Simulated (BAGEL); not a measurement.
**Cl2 (chlorine) at RI-MP2/aug-cc-pVTZ (density fitting with cc-pvqz-jkfit)**

What is the energy change on altering one bond length of Cl2 (chlorine) at RI-MP2/aug-cc-pVTZ (density fitting with cc-pvqz-jkfit)? 

The calculation is run with BAGEL 1.2.2.

8 further runs of the same task are left out: 8 set aside as unsound or not needed.

**What is known from experiment.**

Molecular chlorine, $\mathrm{Cl_2}$: measured properties

Chlorine is a diatomic gas under ordinary conditions. The values below are compiled ones from reference works and describe the gaseous molecule.

Spectroscopy gives an equilibrium bond length of $0.1989\ \mathrm{nm}$ [7]. Another compilation has $1.99\ \text{Å}$ [2], and an old value from band spectra is $1.98\ \text{Å}$ [8]. The harmonic constant of the stretching vibration is listed as $559.7\ \mathrm{cm^{-1}}$ [2]. An older spectroscopic value of $564.9\ \mathrm{cm^{-1}}$ [7] is doubtful, since it lies above the usual harmonic constant of about $560\ \mathrm{cm^{-1}}$, and the observed fundamental is lower still.

The spectroscopic dissociation energy $D_0$ is $2.481\ \mathrm{eV}$ [7]. The bond dissociation energy at $298\ \mathrm{K}$, from thermochemical data, is $58.2\ \mathrm{kcal/mol}$ [5], or about $2.5\ \mathrm{eV}$; the same figure is also tabulated simply as the bond energy [6]. The value at $298\ \mathrm{K}$ is expected to exceed $D_0$ by about $0.04\ \mathrm{eV}$, because it includes the thermal enthalpy of the atoms and the molecule. A static calculation without spin-orbit coupling should give a well deeper than $D_0$ by roughly $0.1\ \mathrm{eV}$, about one third of it from zero-point energy and the rest from the spin-orbit lowering of the two free atoms.

The first ionization energy is given as $11.48 \pm 0.01\ \mathrm{eV}$ [1] and as $11.50\ \mathrm{eV}$ [2]. For the electron affinity there are two older values, $2.44\ \mathrm{eV}$ [13] and $2.5\ \mathrm{eV}$ [12]. Both are close to the accepted adiabatic affinity of about $2.4\ \mathrm{eV}$; the vertical affinity is much smaller, as the bond lengthens considerably in the anion.

The mean polarizability volume is $4.50\ \text{Å}^3$ from molar refraction [11]. Other compiled values are $4.6 \times 10^{-30}\ \mathrm{m^3}$ [10] and an older $46.1 \times 10^{-25}\ \mathrm{cm^3}$ [9], which agree with each other at about $4.6\ \text{Å}^3$.

The molar heat capacity of the gas at constant pressure is $34.13\ \mathrm{J\,K^{-1}\,mol^{-1}}$ at $288.15\ \mathrm{K}$ and $1\ \mathrm{atm}$ [4]. At constant volume it is $6.01\ \mathrm{cal\,K^{-1}\,mol^{-1}}$ at room temperature [3], slightly below the usual value of roughly $6.1$ in the same unit.

Sources

[1] a printed reference work, on ionization potentials of molecular species
[2] a printed reference work, on atomic polarizabilities and spectroscopic constants of diatomic molecules
[3] a printed reference work, on kinetic theory and specific heats of gases
[4] a printed reference work, on heat capacities of gases and energy equipartition
[5] a printed reference work, on bond dissociation energies of gaseous molecules
[6] a printed reference work, on lone pairs, electronegativity and diatomic bond energies
[7] a printed reference work, on molecular spectroscopy data for small molecules
[8] a printed reference work, on interatomic potentials and constants of diatomic molecules
[9] a printed reference work, on high-pressure gas chromatography with supercritical mobile phases
[10] a printed reference work, on induced dipole interactions and molecular polarizabilities
[11] a printed reference work, on dipole moments and polarizabilities of small molecules
[12] a printed reference work, on ionization and excitation processes in gas plasmas
[13] a printed reference work, on molecular dipole moments, polarizabilities and electron affinities

The runs below aren't set against these values.

## (1) The molecule

Cl2: 2 atoms, total charge 0, spin state singlet. SMILES: `ClCl`. The coordinates come from a PBE0-D4/def2-TZVP relaxation.

Bond lengths: Cl1–Cl2 1.982 Å.

## (2) The energy at RI-MP2/aug-cc-pVTZ (density fitting with cc-pvqz-jkfit)

Input file mp2.json:

```json
{ "bagel" : [

{
  "title" : "molecule",
  "basis" : "aug-cc-pvtz.json",
  "df_basis" : "cc-pvqz-jkfit",
  "angstrom" : true,
  "geometry" : [
    { "atom" : "Cl", "xyz" : [    0.845690,   -0.281600,    0.433600 ] },
    { "atom" : "Cl", "xyz" : [   -0.845690,    0.281600,   -0.433600 ] }
  ]
},
{
  "title" : "hf"
},
{
  "title" : "mp2",
  "ncore" : 10
}

]}
```

The basis set aug-cc-pVTZ is read from a file made from the Basis Set Exchange's data (not shown).

On the command line:

```bash
$ BAGEL_NUM_THREADS=1 BAGEL mp2.json > mp2.out
```

Log:

```text
* using 1 threads per process

  ===============================================================
  ===============================================================

  *** Geometry ***

  { "atom" : "Cl", "xyz" : [      1.598122,     -0.532147,      0.819385 ] },
  { "atom" : "Cl", "xyz" : [     -1.598122,      0.532147,     -0.819385 ] },

  Number of auxiliary basis functions:      296

  Since a DF basis is specified, we compute 2- and 3-index integrals:
    o Being stored without compression. Storage requirement is 0.024 GB

  Number of basis functions:      100
  Number of electrons      :       34

    * METHOD: MOLECULE                             0.10

  *** RHF ***

  === Nuclear Repulsion ===
    77.1441325765

      * DIIS with orbital gradients will be used.

  === RHF iteration (aug-cc-pvtz.json) ===
      0       -918.98501899          0.00548648           0.04
      1       -918.99854360          0.00167604           0.04
      2       -918.99983387          0.00064837           0.04
      3       -919.00004014          0.00009669           0.04
      4       -919.00004480          0.00001852           0.04
      5       -919.00004505          0.00000356           0.04
      6       -919.00004506          0.00000041           0.04
      7       -919.00004506          0.00000009           0.03
      8       -919.00004506          0.00000001           0.04
      9       -919.00004506          0.00000000           0.04
    * SCF iteration converged.

    * Permanent dipole moment:
           (   -0.000000,     0.000000,    -0.000000) a.u.

    * METHOD: HF                                   0.47

  *** RHF ***

  === Nuclear Repulsion ===
    77.1441325765

      * DIIS with orbital gradients will be used.

  === RHF iteration (aug-cc-pvtz.json) ===
      0       -919.00004506          0.00000000           0.03
    * SCF iteration converged.

    * Permanent dipole moment:
           (   -0.000000,     0.000000,     0.000000) a.u.

  === DF-MP2 calculation ===

    * freezing 10 orbitals
    * 3-index integral transformation done
    * assembly done

      MP2 correlation energy:   -0.3868191115      0.02

      MP2 total energy:       -919.3868641743

    * METHOD: MP2                                  0.09

  ===============================================================
```

Run time: 0.93 s. Hardware: 1 thread of Arm Neoverse V2, shared host.

## (3) The distorted shape

Input file input.json:

```json
{ "bagel" : [

{
  "title" : "molecule",
  "basis" : "aug-cc-pvtz.json",
  "df_basis" : "cc-pvqz-jkfit",
  "angstrom" : true,
  "geometry" : [
    { "atom" : "Cl", "xyz" : [    1.099410,   -0.366084,    0.563687 ] },
    { "atom" : "Cl", "xyz" : [   -0.845690,    0.281600,   -0.433600 ] }
  ]
},
{
  "title" : "hf"
},
{
  "title" : "mp2",
  "ncore" : 10
}

]}
```

The basis set aug-cc-pVTZ is read from a file made from the Basis Set Exchange's data (not shown).

On the command line:

```bash
$ BAGEL_NUM_THREADS=1 BAGEL input.json > input.out
```

Log:

```text
* using 1 threads per process

  ===============================================================
  ===============================================================

  *** Geometry ***

  { "atom" : "Cl", "xyz" : [      2.077584,     -0.691798,      1.065214 ] },
  { "atom" : "Cl", "xyz" : [     -1.598122,      0.532147,     -0.819385 ] },

  Number of auxiliary basis functions:      296

  Since a DF basis is specified, we compute 2- and 3-index integrals:
    o Being stored without compression. Storage requirement is 0.024 GB

  Number of basis functions:      100
  Number of electrons      :       34

    * METHOD: MOLECULE                             0.09

  *** RHF ***

  === Nuclear Repulsion ===
    67.0814045160

      * DIIS with orbital gradients will be used.

  === RHF iteration (aug-cc-pvtz.json) ===
      0       -918.96121334          0.00476032           0.03
      1       -918.97315852          0.00137002           0.04
      2       -918.97422780          0.00055021           0.03
      3       -918.97437074          0.00008107           0.03
      4       -918.97437446          0.00001618           0.03
      5       -918.97437465          0.00000321           0.04
      6       -918.97437466          0.00000042           0.04
      7       -918.97437466          0.00000009           0.04
      8       -918.97437466          0.00000002           0.04
      9       -918.97437466          0.00000000           0.04
    * SCF iteration converged.

    * Permanent dipole moment:
           (   -0.000000,     0.000000,    -0.000000) a.u.

    * METHOD: HF                                   0.46

  *** RHF ***

  === Nuclear Repulsion ===
    67.0814045160

      * DIIS with orbital gradients will be used.

  === RHF iteration (aug-cc-pvtz.json) ===
      0       -918.97437466          0.00000000           0.03
    * SCF iteration converged.

    * Permanent dipole moment:
           (   -0.000000,     0.000000,    -0.000000) a.u.

  === DF-MP2 calculation ===

    * freezing 10 orbitals
    * 3-index integral transformation done
    * assembly done

      MP2 correlation energy:   -0.3924553632      0.02

      MP2 total energy:       -919.3668300220

    * METHOD: MP2                                  0.10

  ===============================================================
```

Run time: 0.93 s. Hardware: 1 thread of Arm Neoverse V2, shared host.

## (4) Summary of results

At RI-MP2/aug-cc-pVTZ (density fitting with cc-pvqz-jkfit), 10 core orbitals frozen:

| quantity | value |
| --- | --- |
| first shape: total energy | -919.38686 Eh |
| first shape: correlation energy (10 core orbitals frozen) | -386.8 mEh |
| distorted shape: total energy | -919.36683 Eh |
| distorted shape: correlation energy (10 core orbitals frozen) | -392.5 mEh |
| energy change with the Cl1–Cl2 bond stretched from 1.982 to 2.280 Å | 0.545 eV |

What this shows: With the Cl1–Cl2 bond stretched from 1.982 to 2.280 Å the energy rises by 0.55 eV (12.6 kcal/mol). The first shape isn't relaxed at this level, so the change isn't measured from a minimum.
